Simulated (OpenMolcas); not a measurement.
**singlet SiH+ at 6 levels**

Wanted: a comparison of 6 runs (UHF/cc-pVDZ, B2PLYP/cc-pVDZ, M06-2X/cc-pVDZ, PBE/cc-pVDZ, SVWN5/cc-pVDZ, r2SCAN/cc-pVDZ) of singlet SiH+. 

The calculation is run with OpenMolcas 26.06.

1 further run of the same task is left out (set aside as unsound or not needed).

**Experimental background.**

Silylidyne, SiH: measured properties of the free radical

All values refer to the gas-phase diatomic molecule and, apart from the plasma measurement, describe its ground state. All are taken from reference works.

Electronic spectroscopy gives the rotational constant of the X ²Π state, B_e = 7.500 cm⁻¹ [5]. For ²⁸SiH this constant corresponds to the compiled bond lengths, which are 1.520 Å [2] and 1.521 Å [3].

For the vibration, molecular spectroscopy gives a harmonic wavenumber ω_e of 2045 cm⁻¹ for ²⁸SiH [4], while another compilation has 2041.8 cm⁻¹ [2]. Both are harmonic constants, so they compare directly with a calculated harmonic frequency and not with an anharmonic fundamental.

Laser-induced fluorescence detects the radical in silane or disilane plasmas, where it is excited from X ²Π to A ²Δ at 413 nm [6]. This corresponds to a photon energy of about 3.0 eV.

The compiled dissociation energy D₀ is 3.06 eV [4]. It is counted from the lowest vibrational level, so a well depth calculated without zero-point energy should be larger by roughly 0.13 eV, which far exceeds the last digit quoted.

Compiled thermochemical data give an enthalpy of formation from the elements of 376.6 ± 8.4 kJ/mol at 298 K [1]. That uncertainty, nearly 0.1 eV, limits how closely the value can test a calculated energy.

Sources

[1] a printed reference work, on enthalpies of formation of free radicals
[2] a printed reference work, on ab initio calculations of small molecule properties
[3] a printed reference work, on bond force constants and lengths of diatomic molecules
[4] a printed reference work, on spectroscopic constants of diatomic molecules
[5] a printed reference work, on spectroscopic constants of diatomic molecules
[6] a printed reference work, on laser-induced fluorescence detection of plasma species

This is context; the session makes no direct comparison.

## 1. The structure to begin with

The species is SiH+ (2 atoms), meant as a singlet with charge +1. As SMILES of the parent species, `[SiH]`. The shape is that of a PBE0-D4/def2-TZVP optimisation. That shape belongs to the parent species and isn't relaxed for this state.

Bond lengths: Si1–H2 1.532 Å.

## 2. A single-point energy at UHF/cc-pVDZ (run 1)

step1.inp

```
&GATEWAY
  BasLib=$CurrDir
  Coord
  2
  angstrom
  Si       0.000000       0.000000      -0.007580
  H        0.000000       0.000000       1.524140
  Basis=cc-pVDZ
  Group=NoSym

&SEWARD

&SCF
  UHF
  Charge=1
  Scramble=0.25
  PrOrbitals=1 1
```

The basis set cc-pVDZ is read from a file made from the Basis Set Exchange's data (not shown).

Command:

```
$ export MOLCAS_MEM=1860
$ pymolcas step1.inp > step1.log
```

Log:

```text
--- Start Module: gateway ---
[...]
--- Stop Module: gateway /rc=_RC_ALL_IS_WELL_ ---
--- Start Module: seward ---
[...]
      Basis functions           23
--- Stop Module: seward /rc=_RC_ALL_IS_WELL_ ---
--- Start Module: scf ---
[...]
       Convergence after  20 Iterations
[...]
::    Total SCF energy                               -289.1543125000
[...]
      Total spin, S                                     0.0000000005
[...]
      Total electronic charge=   14.000000
      Total            charge=    1.000000
[...]
      Dipole Moment (debye):
      Origin of the operator (angstrom)=    0.0000    0.0000    0.0457
                   X=  2.4478E-07               Y=  2.9268E-07               Z=  5.5937E-01           Total=  5.5937E-01
      Center of Charge (angstrom)
[...]
--- Stop Module: scf /rc=_RC_ALL_IS_WELL_ ---
[...]
```

Wall time 1.9 s (1 thread of Arm Neoverse V1, shared host); peak memory 0.37 GiB.

## 3. The energy at B2PLYP/cc-pVDZ (run 2)

run.inp

```
* HSi Kohn-Sham DFT

&GATEWAY
  BasLib=$CurrDir
  Coord
  2
  angstrom
  Si       0.000000       0.000000      -0.007580
  H        0.000000       0.000000       1.524140
  Basis=cc-pVDZ
  Group=NoSym

&SEWARD
  GridInput
  Grid=UltraFine
  End of Grid

&SCF
  Charge=1
  KSDFT=B2PLYP_SCF
  Thresholds=1e-10 1e-07 1e-07 1e-05
  PrOrbitals=1 1

&MBPT2
  Frozen=5
```

The basis set cc-pVDZ is read from a file made from the Basis Set Exchange's data (not shown).

Command:

```
$ export MOLCAS_MEM=1860
$ pymolcas run.inp > run.log
```

Log:

```text
--- Start Module: gateway ---
[...]
--- Stop Module: gateway /rc=_RC_ALL_IS_WELL_ ---
[...]
      Basis functions           23
[...]
--- Start Module: scf ---
[...]
       Convergence after  11 Iterations
[...]
::    Total KS-DFT energy                            -289.5497124837
[...]
      Total spin, S                                     0.0000000000
[...]
      Total electronic charge=   14.000000
      Total            charge=    1.000000
[...]
      Dipole Moment (debye):
      Origin of the operator (angstrom)=    0.0000    0.0000    0.0457
                   X=  1.5959E-15               Y=  1.5282E-15               Z=  4.8327E-01           Total=  4.8327E-01
      Center of Charge (angstrom)
[...]
--- Stop Module: scf /rc=_RC_ALL_IS_WELL_ ---
[...]
--- Start Module: mbpt2 ---
[...]
 ###    WARNING: MP2 implementation intended for RHF references only         ###
 ###############################################################################
MBPT2 WARNING: Reference function according to RunFile:KS-DFT
I'll assume you know what you're doing and continue
WARNING!
Default frozen orbitals as non valence orbitals is overwritten by user input.
Default values:   2
[...]
       Reference weight ( Cref**2 )         =        0.94423
::    Total MBPT2 energy                             -289.6244233295
[...]
      Total MBPT2 calculations                           0.04      0.04
--- Stop Module: mbpt2 /rc=_RC_ALL_IS_WELL_ ---
[...]
```

It took 3.3 s on 1 thread of Arm Neoverse V1, shared host; peak memory 0.37 GiB.

Runs 3 to 5 aren't shown in full; the table further down has their settings and results.

## 4. A single-point energy at r2SCAN/cc-pVDZ (run 6)

run.input

```
* HSi Kohn-Sham DFT

&GATEWAY
  BasLib = $CurrDir
  Coord
  2
  angstrom
  Si       0.000000       0.000000      -0.007580
  H        0.000000       0.000000       1.524140
  Basis = cc-pVDZ
  Group = NoSym

&SEWARD
  GridInput
  Grid=UltraFine
  End of Grid

&SCF
  Charge = 1
  KSDFT = 2
  1.0 MGGA_X_R2SCAN
  1.0 MGGA_C_R2SCAN
  Thresholds = 1e-10 1e-07 1e-07 1e-05
  PrOrbitals = 1 1
```

The basis set cc-pVDZ is read from a file made from the Basis Set Exchange's data (not shown).

Command:

```
$ export MOLCAS_MEM=1860
$ pymolcas run.input > run.log
```

Log:

```text
--- Start Module: gateway ---
[...]
--- Stop Module: gateway /rc=_RC_ALL_IS_WELL_ ---
--- Start Module: seward ---
[...]
      Basis functions           23
--- Stop Module: seward /rc=_RC_ALL_IS_WELL_ ---
--- Start Module: scf ---
[...]
       Convergence after  13 Iterations
[...]
::    Total KS-DFT energy                            -289.6485203720
[...]
      Total spin, S                                     0.0000000000
[...]
      Total electronic charge=   14.000000
      Total            charge=    1.000000
[...]
      Dipole Moment (debye):
      Origin of the operator (angstrom)=    0.0000    0.0000    0.0457
                   X=  5.4205E-16               Y=  4.1392E-15               Z=  5.1213E-01           Total=  5.1213E-01
      Center of Charge (angstrom)
[...]
--- Stop Module: scf /rc=_RC_ALL_IS_WELL_ ---
[...]
```

Run time: 4.2 s. Hardware: 1 thread of Arm Neoverse V1, shared host; peak memory 0.37 GiB.

## 5. The series

```tsv
run	level	scramble	frozen core orbitals	energy (Eh)	HOMO energy (eV)	LUMO energy (eV)	HOMO–LUMO gap (eV)	wall time
1	UHF/cc-pVDZ	0.25	–	-289.154313	-17.96	-6.97	10.99	1.9 s
2	B2PLYP/cc-pVDZ	–	5	-289.569884	-16.36	-9.19	7.16	3.3 s
3	M06-2X/cc-pVDZ	–	–	-289.670228	-16.44	-9.49	6.95	3.9 s
4	PBE/cc-pVDZ	–	–	-289.534244	-14.25	-11.57	2.69	3.6 s
5	SVWN5/cc-pVDZ	–	–	-288.508666	-14.25	-11.72	2.52	3 s
6	r2SCAN/cc-pVDZ	–	–	-289.648520	-14.48	-11.35	3.13	4.2 s
```

## 6. Outcome

| quantity | value |
| --- | --- |
| run 6: total energy | -289.64852 Eh |
| run 6: HOMO energy | -14.48 eV |
| run 6: LUMO energy | -11.35 eV |
| run 6: HOMO–LUMO gap | 3.13 eV |

In words: The HOMO–LUMO gap runs from 2.52 eV (SVWN5/cc-pVDZ) to 10.99 eV (UHF/cc-pVDZ). For B2PLYP the log adds the whole second-order term; the table takes 0.27 of it, as the functional is defined. Totals of different functionals can't be ranked against each other. All runs together took 20 s, the longest 4.2 s.
